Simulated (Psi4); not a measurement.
# HF/cc-pVQZ-DK (sfX2C, sweep point 3) run of GaCl (SMILES [Cl][Ga]), part 2 of 2

Psi4 1.11.

**3. The doublet anion**

Contents of input.in:

```
memory 1.6 GB

molecule {
  -1 2
  Cl     0.000000     0.000000    -0.023560
  Ga     0.000000     0.000000     2.192160
  symmetry c1
}

set reference uhf
set puream true
set scf_type pk
set maxiter 100
set relativistic x2c

energy('scf/cc-pVQZ-DK')
```

Launch:

```
psi4 input.in input.out -n 1
```

input.out:

```text
Psi4 1.11 release

Relativistic analytic gradients are not implemented yet, re-routing to finite differences.

   => Loading Basis Set <=

    Name: CC-PVQZ-DK
    Role: ORBITAL
    Keyword: BASIS

         ---------------------------------------------------------
                                   SCF
                              UHF Reference
                        1 Threads,   1525 MiB Core
         ---------------------------------------------------------

  ==> Geometry <==

    Molecular point group: c1
    Full point group: C_inf_v

    Geometry (in Angstrom), charge = -1, multiplicity = 2:

       Center              X                  Y                   Z               Mass
    ------------   -----------------  -----------------  -----------------  -----------------
         CL           0.000000000000     0.000000000000    -1.469951539536    34.968852682000
         GA           0.000000000000     0.000000000000     0.745768460464    68.925573500000

  Running in c1 symmetry.

  Rotational constants: A = ************  B =      0.14801  C =      0.14801 [cm^-1]
  Rotational constants: A = ************  B =   4437.29110  C =   4437.29110 [MHz]
  Nuclear repulsion =  125.862649623187977

  Charge       = -1
  Multiplicity = 2
  Electrons    = 49
  Nalpha       = 25
  Nbeta        = 24

  ==> Algorithm <==

  SCF Algorithm Type is PK.
  DIIS enabled.
  MOM disabled.
  Fractional occupation disabled.
  Guess Type is SAD.
  Energy threshold   = 1.00e-06
  Density threshold  = 1.00e-06
  Integral threshold = 1.00e-12

  ==> Primary Basis <==

  Basis Set: CC-PVQZ-DK
    Blend: CC-PVQZ-DK
    Number of shells: 37
    Number of basis functions: 127
    Number of Cartesian functions: 158
    Spherical Harmonics?: true
    Max angular momentum: 4

   => Loading Basis Set <=

    Name: (CC-PVQZ-DK AUX)
    Role: DECON
    Keyword: BASIS_RELATIVISTIC

  ==> Integral Setup <==

  Using in-core PK algorithm.
   Calculation information:
      Number of atoms:                   2
      Number of AO shells:              37
      Number of primitives:            199
      Number of atomic orbitals:       158
      Number of basis functions:       127

      Integral cutoff                 1.00e-12
      Number of threads:                 1

  Performing in-core PK
  Using 66072512 doubles for integral storage.
  We computed 244721 shell quartets total.
  Whereas there are 247456 unique shell quartets.

  ==> DiskJK: Disk-Based J/K Matrices <==

    J tasked:                  Yes
    K tasked:                  Yes
    wK tasked:                  No
    Memory [MiB]:             1144
    Schwarz Cutoff:          1E-12

 OEINTS: Using relativistic (X2C) overlap, kinetic, and potential integrals.
         ------------------------------------------------------------
         Spin-Free X2C Integrals at the One-Electron Level (SFX2C-1e)
         ------------------------------------------------------------

  ==> X2C Options <==

    Computational Basis: CC-PVQZ-DK
    X2C Basis: (CC-PVQZ-DK AUX)
    The X2C Hamiltonian will be computed in the X2C Basis

    Comparing only 127 out of 239 elements of H_Dirac

    The 1-norm of |H_X2C - H_Dirac| is: 423.611234091028

    WARNING: The X2C and Dirac Hamiltonians have substatially different eigenvalues!
             This is probably caused by the recontraction of the basis set.

  Minimum eigenvalue in the overlap matrix is 2.3799389567E-04.
  Reciprocal condition number of the overlap matrix is 5.0615830619E-05.
    Using symmetric orthogonalization.

  ==> Pre-Iterations <==

  SCF Guess: Superposition of Atomic Densities via on-the-fly atomic UHF (no occupation information).

   -------------------------
    Irrep   Nso     Nmo
   -------------------------
     A        127     127
   -------------------------
    Total     127     127
   -------------------------

  ==> Iterations <==

                        Total Energy        Delta E     RMS |[F,P]|

   @UHF iter SAD: -2398.26432750620552   -2.39826e+03   0.00000e+00
   @UHF iter   1: -2401.52446498627341   -3.26014e+00   1.99508e-02 ADIIS/DIIS
   @UHF iter   2: -2391.40363592128233    1.01208e+01   5.47439e-02 ADIIS/DIIS
   @UHF iter   3: -2403.14045146734270   -1.17368e+01   4.00526e-03 ADIIS/DIIS
   @UHF iter   4: -2403.20185945340518   -6.14080e-02   5.63393e-04 ADIIS/DIIS
   @UHF iter   5: -2403.20537717619345   -3.51772e-03   1.71836e-04 ADIIS/DIIS
   @UHF iter   6: -2403.20592758778866   -5.50412e-04   6.80222e-05 DIIS
   @UHF iter   7: -2403.20611909438776   -1.91507e-04   3.03115e-05 DIIS
   @UHF iter   8: -2403.20618965825679   -7.05639e-05   9.72249e-06 DIIS
   @UHF iter   9: -2403.20619563481569   -5.97656e-06   3.85473e-06 DIIS
   @UHF iter  10: -2403.20619647969897   -8.44883e-07   1.52906e-06 DIIS
   @UHF iter  11: -2403.20619662873787   -1.49039e-07   6.03283e-07 DIIS
  Energy and wave function converged.

  ==> Post-Iterations <==

   @Spin Contamination Metric:   1.816793173E-02
   @S^2 Expected:                7.500000000E-01
   @S^2 Observed:                7.681679317E-01
   @S   Expected:                5.000000000E-01
   @S   Observed:                5.000000000E-01

    Orbital Energies [Eh]
    ---------------------

    Alpha Occupied:

       1A   -383.482754     2A   -104.981488     3A    -49.072335
       4A    -42.531555     5A    -42.531470     6A    -42.530572
       7A    -10.401870     8A     -7.803219     9A     -7.802958
      10A     -7.802318    11A     -6.369255    12A     -4.317157
      13A     -4.316486    14A     -4.314139    15A     -0.967018
      16A     -0.958962    17A     -0.958188    18A     -0.957719
      19A     -0.954803    20A     -0.864530    21A     -0.357189
      22A     -0.269883    23A     -0.262141    24A     -0.165433
      25A     -0.000676

    Alpha Virtual:

      26A      0.191268    27A      0.227399    28A      0.293634
      29A      0.296778    30A      0.326130    31A      0.370978
      32A      0.372460    33A      0.383316    34A      0.400258
      35A      0.420606    36A      0.428313    37A      0.560585
      38A      0.563171    39A      0.572917    40A      0.703735
      41A      0.704082    42A      0.717374    43A      0.776362
      44A      0.776807    45A      0.865261    46A      0.865270
      47A      0.890954    48A      0.892276    49A      0.906169
      50A      0.909878    51A      0.910499    52A      0.944654
      53A      0.950842    54A      0.952040    55A      0.956212
      56A      0.958676    57A      0.997537    58A      1.150903
      59A      1.168192    60A      1.174052    61A      1.326404
      62A      1.724072    63A      1.728434    64A      1.739294
      65A      1.739956    66A      1.747548    67A      1.750543
      68A      1.750550    69A      1.846416    70A      1.846449
      71A      1.919793    72A      1.920958    73A      2.037020
      74A      2.093056    75A      2.098558    76A      2.146240
      77A      2.146252    78A      2.160424    79A      2.160425
      80A      2.165451    81A      2.165815    82A      2.194227
      83A      2.194231    84A      2.237818    85A      2.316068
      86A      2.316207    87A      2.319479    88A      2.329237
      89A      2.363906    90A      2.371706    91A      2.400037
      92A      2.424282    93A      2.424673    94A      2.457762
      95A      2.806417    96A      2.816875    97A      2.936427
      98A      3.010300    99A      3.353016   100A      3.365195
     101A      4.148590   102A      4.148590   103A      4.155784
     104A      4.155784   105A      4.184735   106A      4.231260
     107A      4.231267   108A      4.333412   109A      4.336167
     110A      4.347009   111A      4.378638   112A      4.378665
     113A      4.515076   114A      4.517959   115A      4.523176
     116A      4.523178   117A      4.651216   118A      4.651217
     119A      4.802180   120A      4.990839   121A      4.994222
     122A      5.050321   123A      6.328231   124A      6.329951
     125A      6.352459   126A      7.325796   127A     23.060013

    Beta Occupied:

       1A   -383.482207     2A   -104.980924     3A    -49.072686
       4A    -42.531816     5A    -42.530812     6A    -42.530026
       7A    -10.401257     8A     -7.802693     9A     -7.802093
      10A     -7.800850    11A     -6.368993    12A     -4.318219
      13A     -4.315350    14A     -4.310864    15A     -0.967324
      16A     -0.959781    17A     -0.957427    18A     -0.956583
      19A     -0.954012    20A     -0.860290    21A     -0.341118
      22A     -0.261770    23A     -0.256678    24A     -0.136001

    Beta Virtual:

      25A      0.199444    26A      0.223403    27A      0.234230
      28A      0.305790    29A      0.330382    30A      0.359376
      31A      0.385126    32A      0.403191    33A      0.403563
      34A      0.410540    35A      0.430976    36A      0.450506
      37A      0.560738    38A      0.566557    39A      0.580525
      40A      0.708620    41A      0.708711    42A      0.719205
      43A      0.778065    44A      0.791503    45A      0.886335
      46A      0.888439    47A      0.896911    48A      0.908822
      49A      0.922235    50A      0.928591    51A      0.934159
      52A      0.950112    53A      0.955313    54A      0.962940
      55A      0.968151    56A      0.978261    57A      1.007505
      58A      1.156471    59A      1.170172    60A      1.187944
      61A      1.331398    62A      1.724472    63A      1.731519
      64A      1.740296    65A      1.741625    66A      1.749964
      67A      1.751872    68A      1.751901    69A      1.850516
      70A      1.850665    71A      1.920237    72A      1.926115
      73A      2.038892    74A      2.093702    75A      2.104824
      76A      2.158740    77A      2.158835    78A      2.171530
      79A      2.172854    80A      2.175305    81A      2.175463
      82A      2.203911    83A      2.203949    84A      2.241765
      85A      2.317491    86A      2.323915    87A      2.324452
      88A      2.336035    89A      2.364838    90A      2.379860
      91A      2.401310    92A      2.429199    93A      2.430436
      94A      2.461459    95A      2.806691    96A      2.823964
      97A      2.938601    98A      3.011808    99A      3.354431
     100A      3.376902   101A      4.149668   102A      4.149668
     103A      4.156653   104A      4.156653   105A      4.185642
     106A      4.231978   107A      4.231986   108A      4.333623
     109A      4.337387   110A      4.347611   111A      4.379553
     112A      4.379603   113A      4.515229   114A      4.519352
     115A      4.525000   116A      4.525005   117A      4.652759
     118A      4.652770   119A      4.803041   120A      4.991094
     121A      4.996523   122A      5.051266   123A      6.328520
     124A      6.332462   125A      6.354125   126A      7.326684
     127A     23.060767

    Final Occupation by Irrep:
              A
    DOCC [    24 ]
    SOCC [     1 ]
    NA   [    25 ]
    NB   [    24 ]

  @UHF Final Energy: -2403.20619662873787

   => Energetics <=

    Nuclear Repulsion Energy =            125.8626496231879770
    One-Electron Energy =               -3608.2644461001109448
    Two-Electron Energy =                1079.1955998481848837
    Total Energy =                      -2403.2061966287378709

  UHF NO Occupations:
  HONO-2 :   23  A 1.9998006
  HONO-1 :   24  A 1.9912040
  HONO-0 :   25  A 1.0000000
  LUNO+0 :   26  A 0.0087960
  LUNO+1 :   27  A 0.0001994
  LUNO+2 :   28  A 0.0000572
  LUNO+3 :   29  A 0.0000212

Computation Completed

Properties will be evaluated at   0.000000,   0.000000,   0.000000 [a0]

Properties computed using the SCF density matrix

 Multipole Moments:

 ------------------------------------------------------------------------------------
     Multipole            Electronic (a.u.)      Nuclear  (a.u.)        Total (a.u.)
 ------------------------------------------------------------------------------------

 L = 1.  Multiply by 2.5417464519 to convert [e a0] to [Debye]
 Dipole X            :          0.0000000            0.0000000            0.0000000
 Dipole Y            :          0.0000000            0.0000000            0.0000000
 Dipole Z            :          3.2641973           -3.5344566           -0.2702593
 Magnitude           :                                                    0.2702593

 ------------------------------------------------------------------------------------

	total time  =         76 seconds =       1.27 minutes

    Psi4 run time: 0:01:16.83
```

Wall time 79 s (1 thread of Intel Xeon at 2.70GHz, shared host); peak memory 1.5 GiB.

**4. Outcome**

The summary covers parts 1 to 2.

At HF/cc-pVQZ-DK (sfX2C, sweep point 3):

| quantity | value |
| --- | --- |
| singlet GaCl: total energy | -2403.22004 Eh |
| singlet GaCl: dipole moment | 2.56 D |
| singlet GaCl: HOMO energy | -9.68 eV |
| singlet GaCl: LUMO energy | 0.72 eV |
| singlet GaCl: HOMO–LUMO gap | 10.40 eV |
| doublet anion: total energy | -2403.20620 Eh |
| doublet anion: HOMO energy (highest over α and β) | -0.02 eV |
| doublet anion: LUMO energy (lowest over α and β) | 5.20 eV |
| doublet anion: ⟨S²⟩ | 0.768 |
| vertical electron affinity (to the doublet anion) | -0.377 eV |

In words: The anion lies 0.38 eV (8.7 kcal/mol) above the neutral: the electron isn't bound at this level, and such a value depends on the basis. Without diffuse functions anions come out too high. Hartree–Fock misses the correlation that binds many anions.
